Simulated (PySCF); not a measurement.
# SiCl4 (silicon tetrachloride): B2PLYP/STO-3G

Aim: the vertical ionisation energy of SiCl4 (silicon tetrachloride) at B2PLYP/STO-3G, from 2 runs. Input form: a Python script.

The calculation is run with PySCF 2.14.0.

**What is known from experiment.**

Silicon tetrachloride is a tetrahedral molecule, described here mainly in the gas phase by values compiled in reference works, which serve for orientation rather than as fine tests. The Si–Cl bond length is 202.0 pm [5].

Photoelectron spectroscopy of the valence shell gives an adiabatic ionisation energy of 11.79 ± 0.01 eV for the 1t₁ orbital [1]. The vertical value for the same orbital is 12.12 ± 0.02 eV [1], which is 0.33 eV higher, so the two should not be interchanged in a comparison. Further vertical energies include 13.03 ± 0.03 eV for 3t₂, 15.27 ± 0.01 eV for 2t₂ and 18.10 ± 0.02 eV for 2a₁ [1].

In the core region, the Si 2p binding energy of the gas is 110.3 eV, also from photoelectron spectroscopy [7]. Spin–orbit coupling, absent from a scalar-relativistic calculation, places 2p₃/₂ roughly 0.2 eV below the weighted mean of the Si 2p level and 2p₁/₂ roughly 0.4 eV above it.

The compiled vibrational frequencies, which probably come from Raman spectra of the liquid, are 150 cm⁻¹ for the doubly degenerate bend, 221 cm⁻¹ for the triply degenerate bend and 424 cm⁻¹ for the symmetric stretch [8]. For the triply degenerate stretch the same compilation gives 608 cm⁻¹ [8], an older value that is low beside the usual gas-phase one near 620 cm⁻¹.

The enthalpy of formation of the gas from the elements is tabulated as −657.0 kJ/mol [2] and as −662.75 kJ/mol [3], a difference of 5.75 kJ/mol. An older compiled value at 298.15 K, −150 ± 1 kcal/mol [4], is about 30 to 35 kJ/mol less negative than these, well outside its stated uncertainty, and is doubtful.

The tabulated mean Si–Cl bond energy is 381 kJ/mol [6], which is low beside the mean of roughly 400 kJ/mol that follows from the first two formation enthalpies above. It is also well below the energy needed to remove the first chlorine atom from SiCl₄ and is not to be compared with a calculated first dissociation energy.

Sources

[1] a printed reference work, on photoelectron ionization energies of small inorganic molecules
[2] a printed reference work, on standard thermodynamic data of inorganic and organic substances
[3] a printed reference work, on thermochemical and exergy tables of inorganic chemicals
[4] a printed reference work, on thermodynamic tables of gaseous halides and elements
[5] a printed reference work, on bond lengths and angles of period 3 molecules
[6] a printed reference work, on properties and production of silicon halides
[7] a printed reference work, on core-level binding energies from photoelectron spectroscopy
[8] a printed reference work, on molecular constants of gaseous chlorine compounds

This is context; the session makes no direct comparison.

### Step 1. The system as given

The species is SiCl4 (5 atoms), meant as a singlet with charge 0. SMILES: `Cl[Si](Cl)(Cl)Cl`. The shape is that of a PBE0-D4/def2-TZVP optimisation.

Bond lengths: Cl1–Si2 2.021 Å, Si2–Cl3 2.022 Å, Si2–Cl4 2.022 Å, Si2–Cl5 2.021 Å. Angles: Cl1–Si2–Cl3 109.5°, Cl1–Si2–Cl4 109.5°, Cl1–Si2–Cl5 109.5°, Cl3–Si2–Cl4 109.5°, Cl3–Si2–Cl5 109.5°, Cl4–Si2–Cl5 109.5°.

### Step 2. The energy at B2PLYP/STO-3G

run.py reads:

```python
from pyscf import gto, dft, mp

mol = gto.Mole()
mol.atom = '''
Cl    -0.962600    -0.087600     1.762300
Si     0.010000    -0.014700    -0.008300
Cl     1.655400    -1.185900     0.078100
Cl    -1.212100    -0.676900    -1.476100
Cl     0.559300     1.891400    -0.397500
'''
mol.max_memory = 1860
mol.verbose = 3
mol.basis = 'sto-3g'
mol.charge = 0
mol.build()

myscf = dft.RKS(mol)
myscf.xc = '0.53*HF + 0.47*B88, 0.73*LYP'
myscf.conv_tol = 1e-10
myscf.grids.level = 4
myscf.kernel()
if not myscf.converged:
    myscf = myscf.newton().run(myscf.mo_coeff, myscf.mo_occ)

pt = mp.MP2(myscf, frozen=25).run()
etot = myscf.e_tot + 0.27 * pt.e_corr
print('PT2 part  %.8f' % (0.27 * pt.e_corr))
print('Final energy', etot)
```

Launch:

```sh
$ OMP_NUM_THREADS=1 python run.py
```

The program printed:

```text
converged SCF energy = -2106.26448465745
E(RMP2) = -2106.33509490165  E_corr = -0.0706102441980876
E(SCS-RMP2) = -2106.33800758472  E_corr = -0.0735229272765587
PT2 part  -0.01906477
Final energy -2106.2835494233814
```

Run time: 5.4 s. Hardware: 1 thread of Arm Neoverse V1, shared host; peak memory 0.3 GiB.

### Step 3. The doublet cation at the same level

run.py reads:

```python
from pyscf import gto, dft, mp

system = gto.M(
    atom='''
Cl    -0.962600    -0.087600     1.762300
Si     0.010000    -0.014700    -0.008300
Cl     1.655400    -1.185900     0.078100
Cl    -1.212100    -0.676900    -1.476100
Cl     0.559300     1.891400    -0.397500
''',
    charge=1,
    verbose=3,
    max_memory=1860,
    spin=1,
    basis='sto-3g',
)

mf = dft.UKS(system)
mf.xc = '0.53*HF + 0.47*B88, 0.73*LYP'
mf.grids.level = 4
mf.conv_tol = 1e-10
mf.kernel()
if not mf.converged:
    mf = mf.newton().run(mf.mo_coeff, mf.mo_occ)

pt = mp.MP2(mf, frozen=25).run()
e_final = mf.e_tot + 0.27 * pt.e_corr
print('PT2 part  %.8f' % (0.27 * pt.e_corr))
print('Final energy', e_final)
```

Launch:

```sh
$ OMP_NUM_THREADS=1 python run.py
```

The program printed:

```text
WARN: HOMO -0.488997745325864 >= LUMO -0.488997745325879

SCF not converged.
SCF energy = -2105.85094809616 after 50 cycles  <S^2> = 0.75278772  2S+1 = 2.0027858
converged SCF energy = -2105.85094809759  <S^2> = 0.75278757  2S+1 = 2.0027856
E(UMP2) = -2105.96711118857  E_corr = -0.116163090976697
E(SCS-UMP2) = -2105.96308191101  E_corr = -0.112133813417775
PT2 part  -0.03136403
Final energy -2105.882312132157
```

Run time: 56 s. Hardware: 1 thread of Arm Neoverse V1, shared host; peak memory 0.44 GiB.

### Step 4. What came out

Level: B2PLYP/STO-3G, 25 core orbitals frozen.

| quantity | value |
| --- | --- |
| singlet SiCl4: total energy | -2106.28355 Eh |
| singlet SiCl4: dipole moment (SCF part) | 0.00 D |
| singlet SiCl4: HOMO energy (SCF part's orbitals) | -9.70 eV |
| singlet SiCl4: LUMO energy (SCF part's orbitals) | 2.25 eV |
| singlet SiCl4: HOMO–LUMO gap (SCF part's orbitals) | 11.96 eV |
| doublet cation: total energy | -2105.88231 Eh |
| doublet cation: HOMO energy (SCF part's orbitals) (highest over α and β) | -15.24 eV |
| doublet cation: LUMO energy (SCF part's orbitals) (lowest over α and β) | -12.79 eV |
| doublet cation: ⟨S²⟩ | 0.753 |
| vertical ionisation energy (to the doublet cation) | 10.918 eV |

In words: Removing an electron at fixed nuclei costs 10.92 eV (1053 kJ/mol). The negative HOMO energy of the first species, 9.70 eV, lies 1.21 eV below that difference. In a minimal basis such a difference can be off by several eV, whatever the method.
